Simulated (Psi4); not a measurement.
# SiHCl3 (trichlorosilane) at CCSD/def2-SVPD

What is the energy change on altering one bond length of SiHCl3 (trichlorosilane) at CCSD/def2-SVPD? 

The results are computed with Psi4 1.11.

4 further runs of the same task are left out: 4 that didn't finish.

**What is known from experiment.**

Q: What are the ionisation energies?
A: Photoelectron spectroscopy gives compiled vertical values of 11.94 eV for the a₂ chlorine lone pair and 14.75 eV for the e Si–Cl σ orbital [1].

Q: What is known of the structure and charge distribution?
A: Reference works give an Si–Cl bond length of 2.02 Å, an old value [5], and a total dipole moment of 0.86 D [2].

Q: Where do the Si–H vibrations lie?
A: Older compiled values put the stretch at 2256 cm⁻¹ and the doubly degenerate bend at 802 cm⁻¹ [6]. Later gas-phase values for the bend are about 10 cm⁻¹ higher. The stretch is tabulated as ω_e but is an observed fundamental; anharmonicity places the harmonic wavenumber roughly 70–80 cm⁻¹ above it.

Q: How strong is the Si–H bond?
A: An older compiled dissociation energy is 91.3 kcal/mol at 298 K [4]; later determinations are higher. Zero-point energy, partly offset by the thermal terms, makes the purely electronic dissociation energy larger than the 298 K value by roughly 4 kcal/mol.

Q: How readily do radicals abstract the hydrogen?
A: Arrhenius fits to gas kinetics give compiled activation energies of 4.3 kcal/mol for CH₃, forming CH₄ and SiCl₃, and 6.0 kcal/mol for CF₃, forming CHF₃ and SiCl₃ [3]. These are temperature coefficients of the rate, not classical barrier heights.

Sources

[1] a printed reference work, on photoelectron ionization energies of small inorganic molecules
[2] a printed reference work, on dielectric and dipole properties of inorganic substances
[3] a printed reference work, on gas-phase hydrogen abstraction by radicals from silanes
[4] a printed reference work, on bond dissociation energies of polyatomic molecules
[5] a printed reference work, on covalent bond distances in inorganic molecules
[6] a printed reference work, on molecular constants of gaseous chlorine compounds

The runs below aren't set against these values.

## 1. The molecule

SiHCl3 has 5 atoms, charge 0, and is taken as a singlet. SMILES: `Cl[SiH](Cl)Cl`. The shape is that of a PBE0-D4/def2-TZVP optimisation.

Bond lengths: Cl1–Si2 2.030 Å, Si2–Cl3 2.030 Å, Si2–Cl4 2.030 Å, Si2–H5 1.469 Å. Angles: Cl1–Si2–Cl3 109.5°, Cl1–Si2–Cl4 109.5°, Cl3–Si2–Cl4 109.5°, Cl1–Si2–H5 109.5°, Cl3–Si2–H5 109.4°, Cl4–Si2–H5 109.4°.

## 2. A single-point energy at CCSD/def2-SVPD

Contents of cl3hsi.inp:

```
memory 2200 mb

molecule molecule1 {
  0 1
  Cl
  Si 1 r2
  Cl 2 r3 1 a3
  Cl 2 r4 3 a4 1 d4
  H 2 r5 3 a5 1 d5

  r2 = 2.029671
  r3 = 2.029635
  a3 = 109.49501
  r4 = 2.029674
  a4 = 109.49494
  d4 = -120.06075
  r5 = 1.469038
  a5 = 109.44024
  d5 = 119.96989
  units angstrom
  symmetry c1
}

set {
  basis def2-SVPD
  reference rhf
  puream true
  e_convergence 1e-09
  d_convergence 1e-08
  scf_type pk
  num_frozen_docc 20
}

e_tot, wfn = energy("ccsd", return_wfn=True)
```

Started as:

```
$ psi4 -n 1 cl3hsi.inp cl3hsi.out
```

cl3hsi.out (excerpt; [...] marks lines left out):

```text
[...]
  Running in c1 symmetry.
[...]
  Nuclear repulsion =  338.990824912152789
[...]
  Multiplicity = 1
[...]
  Nalpha       = 33
  Nbeta        = 33
[...]
    Number of basis functions: 113
[...]
   @RHF iter   1: -1667.62389483150559   -8.08393e-03   2.16689e-03 ADIIS/DIIS
[...]
   @RHF iter  10: -1667.66358956685644   -1.43245e-11   4.40800e-09 DIIS
[...]
    Orbital Energies [Eh]
    ---------------------
    Doubly Occupied:
       1A   -104.826265     2A   -104.826259     3A   -104.826254
       4A    -68.900361     5A    -10.588238     6A    -10.588236
       7A    -10.588225     8A     -8.062920     9A     -8.062918
      10A     -8.062914    11A     -8.060223    12A     -8.060220
      13A     -8.060206    14A     -8.060195    15A     -8.060189
      16A     -8.060185    17A     -6.256969    18A     -4.368660
      19A     -4.368659    20A     -4.366588    21A     -1.158731
      22A     -1.114875    23A     -1.114874    24A     -0.731449
      25A     -0.591928    26A     -0.586496    27A     -0.586494
      28A     -0.511908    29A     -0.511907    30A     -0.485610
      31A     -0.485607    32A     -0.478069    33A     -0.469719
[...]
  @RHF Final Energy: -1667.66358956685644
   => Energetics <=
    Nuclear Repulsion Energy =            338.9908249121527888
    One-Electron Energy =               -2981.5441264760047488
    Two-Electron Energy =                 974.8897119969956293
    Total Energy =                      -1667.6635895668564444
[...]
 Multipole Moments:
 ------------------------------------------------------------------------------------
     Multipole            Electronic (a.u.)      Nuclear  (a.u.)        Total (a.u.)
 ------------------------------------------------------------------------------------
 L = 1.  Multiply by 2.5417464519 to convert [e a0] to [Debye]
 Dipole X            :          1.5600770           -1.8842050           -0.3241280
 Dipole Y            :         -0.8994168            1.0863647            0.1869479
 Dipole Z            :         -0.6359239            0.7680026            0.1320787
 Magnitude           :                                                    0.3968038
[...]
      * MP2 total energy                      = -1668.193355978448153
[...]
      * CCSD total energy                     = -1668.235556740457014
[...]
```

It took 26 s on 1 thread of Intel Xeon 6975P-C (Granite Rapids), shared host; peak memory 1.1 GiB.

## 3. The distorted shape

Contents of cl3hsi.in:

```
memory 2200 MB

molecule m {
  0 1
  Cl     1.611732    -2.128501     1.345252
  Si    -0.160498    -1.569761     0.528812
  Cl     0.017700     1.933700    -0.491290
  Cl    -0.555218    -2.727591    -1.090818
  H     -1.230508    -1.736131     1.521522
  symmetry c1
  no_reorient
  no_com
}

set {
  basis           def2-SVPD
  puream          true
  e_convergence   1e-09
  d_convergence   1e-08
  scf_type        pk
  num_frozen_docc 20
}

energy_value = energy("ccsd")
print_variables()
```

Started as:

```
$ psi4 -i cl3hsi.in -o cl3hsi.out -n 1
```

cl3hsi.out (excerpt; [...] marks lines left out):

```text
[...]
  Running in c1 symmetry.
[...]
  Nuclear repulsion =  282.676169915692697
[...]
  Multiplicity = 1
[...]
  Nalpha       = 33
  Nbeta        = 33
[...]
    Number of basis functions: 113
[...]
   @RHF iter   1: -1667.36752337792677   -4.08542e-01   3.38495e-03 DIIS/ADIIS
[...]
   @RHF iter  13: -1667.49459864837604   -7.95808e-12   3.81762e-09 DIIS
[...]
    Orbital Energies [Eh]
    ---------------------
    Doubly Occupied:
       1A   -104.893594     2A   -104.893578     3A   -104.717879
       4A    -68.995144     5A    -10.654277     6A    -10.654270
       7A    -10.473902     8A     -8.128862     9A     -8.128861
      10A     -8.126045    11A     -8.126044    12A     -8.125830
      13A     -8.125822    14A     -7.947998    15A     -7.946243
      16A     -7.946238    17A     -6.347634    18A     -4.458482
      19A     -4.458048    20A     -4.456256    21A     -1.204295
      22A     -1.173229    23A     -0.955270    24A     -0.783419
      25A     -0.640143    26A     -0.633429    27A     -0.581613
      28A     -0.548479    29A     -0.548159    30A     -0.535501
      31A     -0.372644    32A     -0.372595    33A     -0.355510
[...]
  @RHF Final Energy: -1667.49459864837604
   => Energetics <=
    Nuclear Repulsion Energy =            282.6761699156926966
    One-Electron Energy =               -2867.7229517167052109
    Two-Electron Energy =                 917.5521831526364167
    Total Energy =                      -1667.4945986483760407
[...]
 Multipole Moments:
 ------------------------------------------------------------------------------------
     Multipole            Electronic (a.u.)      Nuclear  (a.u.)        Total (a.u.)
 ------------------------------------------------------------------------------------
 L = 1.  Multiply by 2.5417464519 to convert [e a0] to [Debye]
 Dipole X            :        -28.2401449           27.9380096           -0.3021353
 Dipole Y            :        135.2153006         -138.6935180           -3.4782174
 Dipole Z            :         -8.1323676            9.2565173            1.1241497
 Magnitude           :                                                    3.6678324
[...]
      * MP2 total energy                      = -1668.038851384467989
[...]
      * CCSD total energy                     = -1668.084833644670425
[...]
```

Run time: 43 s. Hardware: 1 thread of Intel Xeon 6975P-C (Granite Rapids), shared host; peak memory 1.1 GiB.

## 4. Summary of results

At CCSD/def2-SVPD, 20 core orbitals frozen:

```
                                                           quantity           value
                                          first shape: total energy  -1668.23556 Eh
                   first shape: HOMO energy (Hartree–Fock orbitals)       -12.78 eV
                   first shape: LUMO energy (Hartree–Fock orbitals)         2.12 eV
                 first shape: HOMO–LUMO gap (Hartree–Fock orbitals)        14.90 eV
          first shape: correlation energy (20 core orbitals frozen)      -572.0 mEh
                                         first shape: T1 diagnostic           0.009
                                      distorted shape: total energy  -1668.08483 Eh
               distorted shape: HOMO energy (Hartree–Fock orbitals)        -9.67 eV
               distorted shape: LUMO energy (Hartree–Fock orbitals)        -2.61 eV
             distorted shape: HOMO–LUMO gap (Hartree–Fock orbitals)         7.07 eV
      distorted shape: correlation energy (20 core orbitals frozen)      -590.2 mEh
                                     distorted shape: T1 diagnostic           0.040
energy change with the Si2–Cl3 bond stretched from 2.030 to 3.653 Å        4.101 eV
```

**Reading.** One bond (distorted shape) is far stretched, which a spin-restricted single reference describes badly; a broken-symmetry solution may lie lower. With the Si2–Cl3 bond stretched from 2.030 to 3.653 Å the energy rises by 4.10 eV (95 kcal/mol). The first shape isn't relaxed at this level, so the change isn't measured from a minimum. A restricted reference can't describe the breaking bond well at this length. The T1 diagnostic (distorted shape) of 0.040 is above the customary mark for such species, so a single reference may not serve.
